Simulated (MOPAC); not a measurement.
# C2F4 (tetrafluoroethylene): MNDO

What is the vertical ionisation energy of C2F4 (tetrafluoroethylene) at MNDO? 

Program for the calculation: MOPAC 23.2.5.

3 further runs of the same task are left out: 3 set aside as unsound or not needed.

**What is known from experiment.**

Tetrafluoroethylene, C₂F₄: measured energies and geometry of the free molecule

These values for gaseous C₂F₄ come from reference works. Dissociative photoionization gives 0 K onsets of 13.717 ± 0.007 eV for CF₃⁺ + CF, 13.740 ± 0.01 eV for CF⁺ + CF₃ and 14.16 ± 0.04 eV for CF₂⁺ + CF₂ [1]. The first two channels differ only in which fragment carries the charge, so their separation of 0.023 eV is the difference between the ionization energies of CF and CF₃. The 0 K onset for CF⁺ + CF₂ + F is 17.39 ± 0.06 eV [1]. It lies 3.65 eV above that for CF⁺ + CF₃, which corresponds to the energy needed to remove F from CF₃. Loss of F from excited states, giving C₂F₃⁺, sets in at 15.88 ± 0.03 eV [1]; this onset is better taken as an upper limit to the ground-state reaction energy than as that energy itself.

The first ionization potential is 10.12 eV [2], close to the well-known adiabatic value. A vertical energy calculated at the neutral geometry lies higher, because the C=C bond lengthens on ionization.

The C–F bond length from gas electron diffraction is 1.319 Å [5]. The F–C–F angle is given as 112.4° [4] and as 114° [3]; the latter is an older, rounded value, and the former is preferred.

The compiled formation enthalpies are doubtful. They are −155.5 kcal/mol at 298.15 K and −154.68 kcal/mol at 0 K [7], and −650.6 kJ/mol [6], which is the 298.15 K value in other units and not independent support. All are old and not negative enough: the usual room-temperature value is now about −675 kJ/mol.

Sources

[1] a printed reference work, on dissociative photoionization thermochemistry of fluorinated ethenes
[2] a printed reference work, on ionization potentials of molecular species
[3] a printed reference work, on bond angles and electron pair repulsion in molecules
[4] a printed reference work, on molecular geometry and bond angles from electron pair domains
[5] a printed reference work, on gas-phase molecular structures of organic and organometallic molecules
[6] a printed reference work, on thermochemistry of gases and solids in plasma processing
[7] a printed reference work, on thermochemical properties of small carbon compounds

This is context; the session makes no direct comparison.

### Step 1. Starting point

C2F4 has 6 atoms, charge 0, and is taken as a singlet. As SMILES, `FC(F)=C(F)F`. Geometry: optimised at MNDO.

Bond lengths: F1–C2 1.318 Å, C2–F3 1.318 Å, C2–C4 1.381 Å, C4–F5 1.318 Å, C4–F6 1.318 Å. Angles: F1–C2–F3 111.6°, F1–C2–C4 124.2°, F3–C2–C4 124.2°, C2–C4–F5 124.2°, C2–C4–F6 124.2°, F5–C4–F6 111.6°.

### Step 2. Vibrational wavenumbers at MNDO

The input, job.mop:

```
MNDO THERMO FORCE SINGLET AUX(PRECISION=6) T=10M THREADS=1
MNDO frequencies
FC(F)=C(F)F
F      1.169117 +1    -1.186694 +1    -0.708354 +1
C      0.203872 +1    -0.670443 +1     0.025806 +1
F     -0.331293 +1    -1.571456 +1     0.825072 +1
C     -0.196234 +1     0.649550 +1    -0.034776 +1
F      0.338350 +1     1.549875 +1    -0.835280 +1
F     -1.161085 +1     1.166227 +1     0.699550 +1
```

On the command line:

```console
$ mopac job.mop
```

job.out:

```text
MOPAC v23.2.5
MNDO CALCULATION RESULTS
[...]
           Empirical Formula: C2 F4  =     6 atoms
      MOLECULAR POINT GROUP   :   D2h
[...]
 DIPOLE           X         Y         Z       TOTAL
 POINT-CHG.     0.001     0.000     0.001     0.001
 HYBRID         0.000     0.000     0.000     0.000
 SUM            0.001     0.000     0.001     0.001
          GRADIENT NORM =   0.15588
[...]
          ZERO POINT ENERGY      15.984 KCAL/MOL
[...]
 FREQUENCY           160.08         F 1 -- C 2         +25.0% ( 49.0%)      0.0%
[...]
 FREQUENCY           245.66         C 2 -- C 4         +32.7% (172.3%)      0.0%
[...]
 FREQUENCY          1586.35         C 4 -- F 5         +21.1% ( 65.4%)     65.8%
[...]
 FREQUENCY          1778.93         C 2 -- C 4         +23.3% ( 67.7%)      0.0%
[...]
 FREQUENCY          1788.32         C 2 -- C 4         +27.2% ( 75.7%)      0.0%
[...]
 FREQUENCY          1979.18         C 2 -- C 4         +37.9% ( 90.8%)    100.0%
[...]
   TEMP. (K)   PARTITION FUNCTION   H.O.F.    ENTHALPY  HEAT CAPACITY ENTROPY
                                   KCAL/MOL   CAL/MOLE    CAL/K/MOL  CAL/K/MOL
 298.00  VIB.     0.4144D+01                  1381.2538    10.1008     7.4601
         ROT.     0.3761D+05                   888.2803     2.9808    23.9162
         INT.     0.1559D+06                  2269.5341    13.0816    31.3762
         TRA.     0.9670D+27                  1480.4672     4.9680    39.7162
         TOT.                     -175.740    3750.0013    18.0496    71.0925
 200.00  VIB.     0.2002D+01                   541.2539     6.8290     4.0853
         ROT.     0.2068D+05                   596.1613     2.9808    22.7275
[...]
           FORCE CONSTANT IN CARTESIAN COORDINATES (Millidynes/A)
    ATOM   CHEMICAL       X               Y               Z
   NUMBER   SYMBOL  FORCE CONSTANT  FORCE CONSTANT  FORCE CONSTANT
      1       F       12.928417        1.395456        0.275743
      2       C       16.801716       17.402813        1.474281
      3       F        3.033592       11.290281        0.275744
      4       C       16.801716       17.402813        1.474281
      5       F        3.033592       11.290281        0.275744
      6       F       12.928417        1.395456        0.275743
[...]
 * JOB ENDED NORMALLY *
[...]
```

Run time: 0.04 s. Hardware: 1 thread of Intel Xeon 6975P-C (Granite Rapids), shared host.

### Step 3. The doublet cation: a single-point energy at MNDO

The input, run.mop:

```
MNDO DOUBLET CHARGE=1 DISP 1SCF AUX(PRECISION=9) THREADS=1


F      1.169117 +1    -1.186694 +1    -0.708354 +1
C      0.203872 +1    -0.670443 +1     0.025806 +1
F     -0.331293 +1    -1.571456 +1     0.825072 +1
C     -0.196234 +1     0.649550 +1    -0.034776 +1
F      0.338350 +1     1.549875 +1    -0.835280 +1
F     -1.161085 +1     1.166227 +1     0.699550 +1
```

On the command line:

```console
$ mopac run.mop
```

run.out (excerpt; [...] marks lines left out):

```text
MOPAC v23.2.5
MNDO CALCULATION RESULTS
[...]
           Empirical Formula: C2 F4  =     6 atoms
      MOLECULAR POINT GROUP   :   D2h
[...]
     SCF FIELD WAS ACHIEVED
[...]
                              SUM =         68.72655 KCAL/MOL = FINAL HEAT OF FORMATION
          TOTAL ENERGY            =      -2162.85365 EV
          ELECTRONIC ENERGY       =      -5393.38619 EV
          CORE-CORE REPULSION     =       3230.53255 EV
          COSMO AREA              =        102.92 SQUARE ANGSTROMS
          COSMO VOLUME            =         85.89 CUBIC ANGSTROMS
          IONIZATION POTENTIAL    =         18.524917 EV
          ALPHA SOMO LUMO (EV)    =        -18.525 -9.324
          BETA  SOMO LUMO (EV)    =        -22.724-10.454
          NO. OF ALPHA ELECTRONS  =         18
          NO. OF BETA  ELECTRONS  =         17
          MOLECULAR WEIGHT        =        100.0156         POINT GROUP:  D2h
[...]
                             CARTESIAN COORDINATES
   1    F        1.169117000    -1.186694000    -0.708354000
   2    C        0.203872000    -0.670443000     0.025806000
   3    F       -0.331293000    -1.571456000     0.825072000
   4    C       -0.196234000     0.649550000    -0.034776000
   5    F        0.338350000     1.549875000    -0.835280000
   6    F       -1.161085000     1.166227000     0.699550000
           Empirical Formula: C2 F4  =     6 atoms
      MOLECULAR POINT GROUP   :   D2h
[...]
              NET ATOMIC CHARGES AND DIPOLE CONTRIBUTIONS
  ATOM NO.   TYPE          CHARGE      No. of ELECS.   s-Pop       p-Pop
    1          F          -0.023889        7.0239     1.88543     5.13846
    2          C           0.547724        3.4523     1.13159     2.32069
    3          F          -0.023832        7.0238     1.88541     5.13843
    4          C           0.547712        3.4523     1.13158     2.32071
    5          F          -0.023877        7.0239     1.88542     5.13845
    6          F          -0.023839        7.0238     1.88542     5.13842
 DIPOLE           X         Y         Z       TOTAL
 POINT-CHG.    -0.000     0.000     0.001     0.001
 HYBRID         0.000     0.000     0.000     0.000
 SUM           -0.000     0.000     0.002     0.002
[...]
                    (S**2)  =    0.752374
[...]
 * JOB ENDED NORMALLY *
[...]
```

Run time: 0.02 s. Hardware: 1 thread of Intel Xeon 6975P-C (Granite Rapids), shared host.

### Step 4. Outcome

At MNDO:

| quantity | value |
| --- | --- |
| run 2, MNDO: heat of formation | -175.7 kcal/mol |
| run 2, MNDO: lowest harmonic wavenumber | 160 cm⁻¹ |
| run 2, MNDO: highest harmonic wavenumber | 1979 cm⁻¹ |
| run 2, MNDO: zero-point energy | 66.9 kJ/mol |
| doublet cation: total energy | -79.48341 Eh |
| doublet cation: HOMO energy (over α and β) | -18.52 eV |
| doublet cation: heat of formation | 68.7 kcal/mol |
| doublet cation: ⟨S²⟩ | 0.752 |
| vertical ionisation energy (to the doublet cation) | 10.601 eV |

In words: The vertical ionisation energy comes to 10.60 eV (244 kcal/mol). All 12 modes (run 2, MNDO) are real, so the shape is a minimum at this level.
